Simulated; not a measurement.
Measured values for gaseous C₃H₃NO (`CC(=O)C#N`), which the calculations below try to reproduce:

- dipole moment: 3.45 D (total dipole moment; a printed reference work)

Isolated molecule at its PBE0-D4/def2-TZVP geometry; functionals in def2-TZVPP (B3LYP with VWN-RPA, HSE06 in its plane-wave form), frozen cores in correlated methods, CBS from the def2 triple- and quadruple-zeta sets.

```xyz
8

C    -0.125   -0.657   -0.708
C    -0.457    0.206    0.464
O    -1.514    0.246    1.027
C     0.652    1.066    0.930
N     1.527    1.726    1.277
H     0.189   -0.030   -1.548
H    -0.993   -1.253   -0.982
H     0.721   -1.304   -0.461
```

Dipole moment. 

```
functional (def2-TZVPP)  dipole (D)  error (D)
                    PBE        3.43      -0.02
                 r2SCAN        3.54       0.09
                  B3LYP        3.52       0.07
                ωB97M-V        3.52       0.07
```

The measured dipole is a vibrational average.
